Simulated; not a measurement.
# PbS (110): surface energy and levels, part 3 of 4

This session takes PbS and sets out to find the bulk's equilibrium cell, then compute energy, relaxation and work function or band edges of the (110) face.

DFT PBEsol, scalar-relativistic, plane waves, PAW. Earlier steps stand in the parts before.

**9. The slab as cut, atoms at the bulk's places**

The cell repeats along c, and a dipole correction in the vacuum removes the field between the copies.

input.yaml

```yaml
crystal:
  lattice:
    - [4.1743810409, 0.0, 0.0]
    - [0.0, 5.9034662825, 0.0]
    - [0.0, 0.0, 23.3487620817]
  atoms:
    - { symbol: Pb, position: [0.5, 0.0, 0.321216173] }
    - { symbol: S, position: [0.5, 0.5, 0.321216173] }
    - { symbol: Pb, position: [0.0, 0.5, 0.4106080865] }
    - { symbol: S, position: [0.0, 0.0, 0.4106080865] }
    - { symbol: Pb, position: [0.5, 0.0, 0.5] }
    - { symbol: S, position: [0.5, 0.5, 0.5] }
    - { symbol: Pb, position: [0.0, 0.5, 0.5893919135] }
    - { symbol: S, position: [0.0, 0.0, 0.5893919135] }
    - { symbol: Pb, position: [0.5, 0.0, 0.678783827] }
    - { symbol: S, position: [0.5, 0.5, 0.678783827] }
basis:
  ecutwfc: 420
kpoints:
  mp_grid: { grid: [8, 6, 1] }
hamiltonian:
  xc: pbesol
scf:
  occupations: { method: gaussian, width: 0.05 }
output:
  forces: true
  eigenvalues: true
  write_density: true
  write_potential: true
  elf: true
  volumetric_format: npy
efield:
  axis: 3
  dipole_correction: true
  ramp_width: 0.04
```

The run is started by

```sh
dft run input.yaml --threads 2 --pin off --max-ram 5632MiB --backend cpu --events-out ev --progress --plain --runs-dir out
```

The program printed:

```text
Warning: RAYON_NUM_THREADS=2 ignored (pool sized by the plan → 2); use --threads N
Engine: dft, aarch64-unknown-linux-gnu
Pseudopotentials: kind: paw
Pseudopotential: Pb, paw, valence charge 14, recommended cutoff 420 eV (normal), Pb.paw
Pseudopotential: S, paw, valence charge 6, recommended cutoff 420 eV (normal), S.paw
Functional definition: PBEsol
  exchange = pbesol_x
  correlation = pbesol_c
Crystal: 10 atoms, lattice volume = 575.391 Å³
Basis set: ecut = 420 eV, 11153 PW (Γ), exchange–correlation on 60×80×320 points (8 copies of the dense FFT grid, shifted against one another)
Bands: 60, of which v1, the nominal top of the filled ones, is band 50 counted from 1 (49 counted from 0)
Symmetry: 4 space group operations
k-points: 20 of 48
Non-local potential: Pb, projectors of the file, l = 0: 2, l = 1: 2, l = 2: 2, l = 3: 2
Non-local potential: S, projectors of the file, l = 0: 2, l = 1: 2, l = 2: 2
PAW form: soft (Blöchl's): semilocal exchange-correlation on the pseudo side does not see the compensation charge
PAW frozen core: Pb, regenerated for the run's functional, and the local potential with it (the file was generated under x = pbe(κ = 0.804, μ = 0.2195149727645171), c = pbe(β = 0.06672455060314922))
PAW frozen core: S, regenerated for the run's functional, and the local potential with it (the file was generated under x = pbe(κ = 0.804, μ = 0.2195149727645171), c = pbe(β = 0.06672455060314922))
PAW one-centre angular grid: Pb, 590 points (default); XC on 64 Gauss nodes
PAW one-centre angular grid: S, 110 points (default); XC on 64 Gauss nodes
Initial density: superposition of atomic densities (neutral atoms: chi_scale 0, normalization atom), corrected by the library's trained network
Initial wavefunctions: pseudopotential atomic-orbital guess
Functional: x = pbesol(κ = 0.804, μ = 0.12345679012345678), c = pbesol(β = 0.046)
SCF iter   1: F=—  HF=-63202.672223 eV  |F-HF|=—  |Δ(HF+E_count)|=         —  Δρ=2.85e-3  dr2=9.00e-2  ethr=1.77e-3  p=0.000 e·Å  D=7.77e-14 V/Å  ΔV_dip=-0.00 eV  dr2_dipole=3.59e-9  V_vac-E_F(+/−)=4.36/4.36 eV  ⟨swp⟩=8.0  Hψ=5227  notcnv=0  defer=3
efield: sawtooth ramp at fractional position 0.9800 (placed from the atoms, in the widest stretch of the axis that holds none; the zero of the levels goes with the place), width 0.0400; the density the first Hamiltonian is built on has a dipole p = 0.000 e·Å; the dipole correction subtracts the counter field D = 7.77e-14 V/Å, which shifts the + side's vacuum level by -0.00 eV against the − side's; the planar-averaged density in the ramp window peaks in size at 1.3e-5 e/Å³
preconditioner: auto → LDOS  [insulator: Δε(μ)=0.217 eV  Ē_g=13.603 eV  σ=0.050 eV  W_gap=0.68  n_scr=90 (ndim 8)  ℏωp=15.5 eV  f_vac=0.498  D(μ)=1.68/eV (n_scr^D=4)  ε∞_Penn≈2.3  β→1.0]
SCF iter   2: F=—  HF=-63202.669566 eV  |F-HF|=—  |Δ(HF+E_count)|=   2.66e-3  Δρ=2.50e-3  dr2=7.01e-2  ethr=9.00e-5  p=0.000 e·Å  D=9.62e-6 V/Å  ΔV_dip=-0.00 eV  dr2_dipole=5.58e-8  V_vac-E_F(+/−)=4.45/4.45 eV  ⟨swp⟩=2.9  Hψ=2083  notcnv=0  defer=85
SCF iter   3: F=—  HF=-63202.651592 eV  |F-HF|=—  |Δ(HF+E_count)|=   1.80e-2  Δρ=5.48e-4  dr2=5.53e-3  ethr=7.01e-5  p=-0.000 e·Å  D=-5.58e-6 V/Å  ΔV_dip=0.00 eV  dr2_dipole=6.68e-9  V_vac-E_F(+/−)=4.34/4.34 eV  ⟨swp⟩=2.1  Hψ=1732  notcnv=0  defer=85
SCF iter   4: F=—  HF=-63202.650781 eV  |F-HF|=—  |Δ(HF+E_count)|=   8.11e-4  Δρ=2.12e-4  dr2=8.87e-4  ethr=5.53e-6  p=0.000 e·Å  D=1.57e-6 V/Å  ΔV_dip=-0.00 eV  dr2_dipole=2.36e-10  V_vac-E_F(+/−)=4.39/4.39 eV  ⟨swp⟩=2.0  Hψ=2115  notcnv=0  defer=85
SCF iter   5: F=—  HF=-63202.650637 eV  |F-HF|=—  |Δ(HF+E_count)|=   1.44e-4  Δρ=6.81e-5  dr2=6.28e-5  ethr=8.87e-7  p=0.000 e·Å  D=2.32e-7 V/Å  ΔV_dip=-0.00 eV  dr2_dipole=7.17e-12  V_vac-E_F(+/−)=4.38/4.38 eV  ⟨swp⟩=2.1  Hψ=1500  notcnv=0  defer=85
SCF iter   6: F=—  HF=-63202.650854 eV  |F-HF|=—  |Δ(HF+E_count)|=   2.17e-4  Δρ=2.23e-5  dr2=4.76e-6  ethr=6.28e-8  p=-0.000 e·Å  D=-1.34e-7 V/Å  ΔV_dip=0.00 eV  dr2_dipole=6.26e-12  V_vac-E_F(+/−)=4.38/4.38 eV  ⟨swp⟩=2.2  Hψ=1719  notcnv=0  defer=84
SCF iter   7: F=—  HF=-63202.650853 eV  |F-HF|=—  |Δ(HF+E_count)|=   8.31e-7  Δρ=6.70e-6  dr2=3.27e-7  ethr=4.76e-9  p=0.000 e·Å  D=1.72e-7 V/Å  ΔV_dip=-0.00 eV  dr2_dipole=3.29e-12  V_vac-E_F(+/−)=4.38/4.38 eV  ⟨swp⟩=2.0  Hψ=2116  notcnv=0  defer=84
SCF iter   8: F=-63202.650853 eV  HF=-63202.650853 eV  |F-HF|=3.75e-8  |Δ(HF+E_count)|=   8.21e-8  Δρ=2.46e-6  dr2=2.32e-8  ethr=1.00e-10  p=-0.000 e·Å  D=-2.16e-8 V/Å  ΔV_dip=0.00 eV  dr2_dipole=7.34e-15  V_vac-E_F(+/−)=4.38/4.38 eV  ⟨swp⟩=18.2  Hψ=10322  notcnv=0
SCF 1 converged in 8 iterations: F = -63202.650853 eV  dr2 = 2.32e-8
WARN: The output density's exchange-correlation potential varies sharply where the density is thin. Do not read a vacuum level from v_tot or v_xc, or from such a field of the output density. On a cell that repeats whose density bears no net charge and no dipole along the vacuum's axis use v_es (v_loc + v_h of the components); under efield.dipole_correction with no amplitude use v_es + v_field, which holds any external_charges[].barrier, or the levels of the report's work_function block, which leave it out; under a non-zero efield.amplitude the vacuum is tilted and has no level; on a cell that repeats and bears such a dipole with no correction it is tilted too, and efield.dipole_correction with no amplitude gives each side of its ramp a level where efield: is served; in a cell that repeats whose density bears a net charge (total_charge, or a fill off its count) it is curved and has none; of a slab under crystal.periodic whose density bears no net charge use v_es, which has a level on each side, short of where the two are joined; of another it falls or rises all the way out and has none; of a slab beside external_charges read slab_vacuum_level instead, which it has where they leave it neutral. The grid or the basis barely resolves most such structure, and the values can differ between equally converged runs; as a rule a tighter scf.convergence.dr2_threshold does not remove it. Where the density itself ripples (under the LDA too) a higher basis.ecutwfc lessens it. The files hold the spikes' plane waves up to the density's cutoff. Files: v_tot_of_output_density and the like, and their columns of v_z.tsv (output.write_potential); v_xc_of_output_density and the like, and their columns of v_comp_z.tsv (output.write_potential_components). Measured: with its Gaussian average of σ = 0.25 Å subtracted twice, the exchange-correlation potential is over 0.1 eV at 168 of the grid points where the equally averaged density (valence and model cores) is under 1e-3 e/Å³, and 0.524 eV at the most among them, at an averaged density of 9.4e-9 e/Å³. The input density's (outcome.potential() and, of a run that writes arrays, v_tot and v_xc) is over 0.1 eV, so measured, at 8 points of its own thin density, 0.177 eV at the most. See output.write_potential in the manual, Limitations
SCF converged after 8 iterations
Free energy (F): -63202.650853 eV
Harris-Foulkes:  -63202.650853 eV  (|F-HF|=3.75e-8)
Internal energy: -63202.648788 eV  (E = F + TS)
E sigma→0 (E₀):  -63202.649821 eV
Entropy (-TS):   -0.002066 eV (-0.207 meV/atom)
Fermi energy:    1.312975 eV
Dipole field:    D = 0.000000 V/Å  (p = 0.000000 e·Å, saw-weighted, corrected)
Work function:   Φ+ = 4.3790 eV   Φ− = 4.3790 eV
Levels:          The Fermi level and band energies are counted from a zero that moves with the ramp; work functions are not
--- Per-component energies (eV) ---
  E_band       = -975.438515
  E_kinetic    = 1960.146996
  E_local      = -50648.839745  (includes V_loc(G=0)·N_el)
  E_nonlocal   = 1903.872182
  E_hartree    = 24294.337956
  E_xc         = -1572.622165
  E_vxc        = -1095.457533  (∫ρ·V_xc dr)
  E_paw        = -54188.722286  (= ΣΔE_a)
  E_vpaw       = -1683.829309  (= ΣTr[D̂ρ^β])
  E_aug_tail   = 0.000248  (compensation charges beyond the density's cutoff)
  E_efield     = 0.000000  (sawtooth field / dipole correction)
  E_vefield    = 0.000000  (∫n·V_field dr)
  E_ewald      = 15048.557697
  E_core_change = 0.620330  (= ΣΔE_core)
  E_smearing   = -0.002066  (= −TS)
  E_closure    = 0.000000  (closes the sum)
  Σ components = -63202.650853   (vs F -63202.650853, Δ=0.00e0)
--- Forces (eV/Å), atoms counted from 1 ---
  atom   1  Pb     0.00000000     0.00000000     0.63434636
  atom   2  S      0.00000000     0.00000000     0.54667077
  atom   3  Pb    -0.00000000     0.00000000    -0.76184984
  atom   4  S     -0.00000000     0.00000000    -0.61247649
  atom   5  Pb    -0.00000000     0.00000000    -0.00000022
  atom   6  S      0.00000000     0.00000000     0.00000020
  atom   7  Pb     0.00000000     0.00000000     0.76184949
  atom   8  S      0.00000000     0.00000000     0.61247632
  atom   9  Pb    -0.00000000     0.00000000    -0.63434604
  atom  10  S     -0.00000000     0.00000000    -0.54667082
  max |Σ_I F_I| component: 2.78e-7 eV/Å
--- Band table (eV; the first three rows and the last of 20) ---
  k-point 0: bands = ["-15.9444", "-15.9438", "-15.9272", "-15.9268", "-15.8340", "-15.8309", "-15.8098", "-15.8096", "-15.8060", "-15.8060", "-15.6702", "-15.6483", "-15.6440", "-15.6009", "-15.5846", "-15.0954", "-15.0841", "-14.9973", "-14.9870", "-14.9833", "-14.9833", "-14.9687", "-14.9627", "-14.9472", "-14.9457", "-12.1798", "-11.6510", "-10.7277", "-10.1227", "-10.0573", "-6.9099", "-6.7679", "-6.1751", "-5.8314", "-4.9054", "-3.7321", "-3.0581", "-2.0701", "-1.9619", "-1.7774", "-1.3001", "-1.2821", "-0.9235", "-0.7879", "-0.6412", "-0.3255", "0.3298", "0.3424", "0.4927", "0.5562", "2.5375", "2.7866", "3.7761", "4.0284", "4.3263", "4.5034", "5.1629", "5.2968", "5.6506", "5.7022"]
  k-point 1: bands = ["-15.9444", "-15.9437", "-15.9273", "-15.9269", "-15.8299", "-15.8270", "-15.8100", "-15.8098", "-15.8061", "-15.8061", "-15.6653", "-15.6485", "-15.6427", "-15.6011", "-15.5848", "-15.0901", "-15.0766", "-14.9977", "-14.9876", "-14.9838", "-14.9833", "-14.9687", "-14.9623", "-14.9469", "-14.9457", "-12.1117", "-11.6158", "-10.7917", "-10.1585", "-10.0973", "-7.1141", "-6.9177", "-6.3164", "-6.0662", "-5.1710", "-3.1481", "-2.5693", "-1.8953", "-1.6947", "-1.6440", "-1.2389", "-0.8893", "-0.7022", "-0.6681", "-0.4922", "-0.3672", "0.3094", "0.3693", "0.5247", "0.6071", "2.3109", "2.7400", "3.6439", "3.7310", "4.2502", "4.4535", "5.0018", "5.1296", "5.1828", "5.4240"]
  k-point 2: bands = ["-15.9443", "-15.9436", "-15.9274", "-15.9269", "-15.8216", "-15.8189", "-15.8103", "-15.8101", "-15.8063", "-15.8063", "-15.6575", "-15.6487", "-15.6378", "-15.6015", "-15.5850", "-15.0797", "-15.0617", "-14.9986", "-14.9889", "-14.9847", "-14.9833", "-14.9686", "-14.9617", "-14.9460", "-14.9456", "-11.9231", "-11.5345", "-11.0212", "-10.1966", "-10.1745", "-7.4791", "-7.0992", "-6.5101", "-6.4270", "-5.6560", "-1.8652", "-1.7288", "-1.6933", "-1.2619", "-1.1438", "-0.8742", "-0.8639", "-0.6739", "-0.1783", "0.1781", "0.1911", "0.2569", "0.4338", "0.5915", "0.9721", "1.8344", "2.7110", "2.9832", "3.3890", "3.6315", "3.6795", "4.1663", "4.2737", "4.5063", "4.6593"]
  k-point 19: bands = ["-15.9708", "-15.9663", "-15.9067", "-15.9055", "-15.8210", "-15.8210", "-15.8085", "-15.8084", "-15.7932", "-15.7926", "-15.7130", "-15.6245", "-15.6023", "-15.5990", "-15.5913", "-15.0505", "-15.0392", "-15.0272", "-15.0038", "-15.0018", "-14.9953", "-14.9927", "-14.9858", "-14.9271", "-14.9082", "-11.1940", "-10.9432", "-10.6578", "-9.8411", "-9.7909", "-7.6109", "-7.1710", "-7.0682", "-6.8331", "-6.5722", "-3.0472", "-2.7012", "-2.3249", "-2.2565", "-1.9107", "-1.1933", "-0.7805", "-0.7418", "-0.3459", "0.2270", "0.3348", "0.4992", "0.9605", "0.9876", "1.1927", "1.2469", "2.3439", "2.4855", "2.7521", "3.1328", "3.1953", "3.5055", "3.5612", "4.0066", "4.3112"]
```

Wall time 46 s (2 threads of Arm Neoverse V1, shared host); peak memory 0.97 GiB.

This gives work function 4.38 eV.

Density in a lattice plane of the grid's cell (edges 5.90 and 23.35 Å, at 0.500 of the third edge), which holds Pb and S.

Ten even steps from '0' (0.00 e/Å³) to '9' (9.52 e/Å³):
```
000000
000000
000000
000000
000000
400100
200100
000000
000000
900000
000000
000000
200100
400100
000000
000000
000000
000000
000000
000000
```
Columns run along the first of these edges and rows up along the second, over one cell in 6 and 20 even steps from the bottom left corner. Atoms in the plane (fractional): Pb at (0.00, 0.32), S at (0.50, 0.32), Pb at (0.00, 0.50), S at (0.50, 0.50), Pb at (0.00, 0.68), S at (0.50, 0.68).

ELF in the same plane.

Ten even steps from ' ' (0.00) to '@' (0.82):
```
            
            
            
            
**..::##::..
..==@@%%@@==
----%%@@%%--
      ..    
==::==%%==::
  ==@@  @@==
==::==%%==::
      ..    
----%%@@%%--
..==@@%%@@==
**..::##::..
            
            
            
            
            
```
Columns run along the first of these edges and rows up along the second, over one cell in 6 and 20 even steps from the bottom left corner. Atoms in the plane (fractional): Pb at (0.00, 0.32), S at (0.50, 0.32), Pb at (0.00, 0.50), S at (0.50, 0.50), Pb at (0.00, 0.68), S at (0.50, 0.68).

Both are smooth fields of the valence electrons: close to the nuclei they are not physical.

The highest ELF values outside the cores: 0.90 in the shell around S, 0.9 Å from S; 0.52 beside Pb, off the lines to its neighbours, 1.5 Å from Pb.

(Continued in part 4 of 4.)
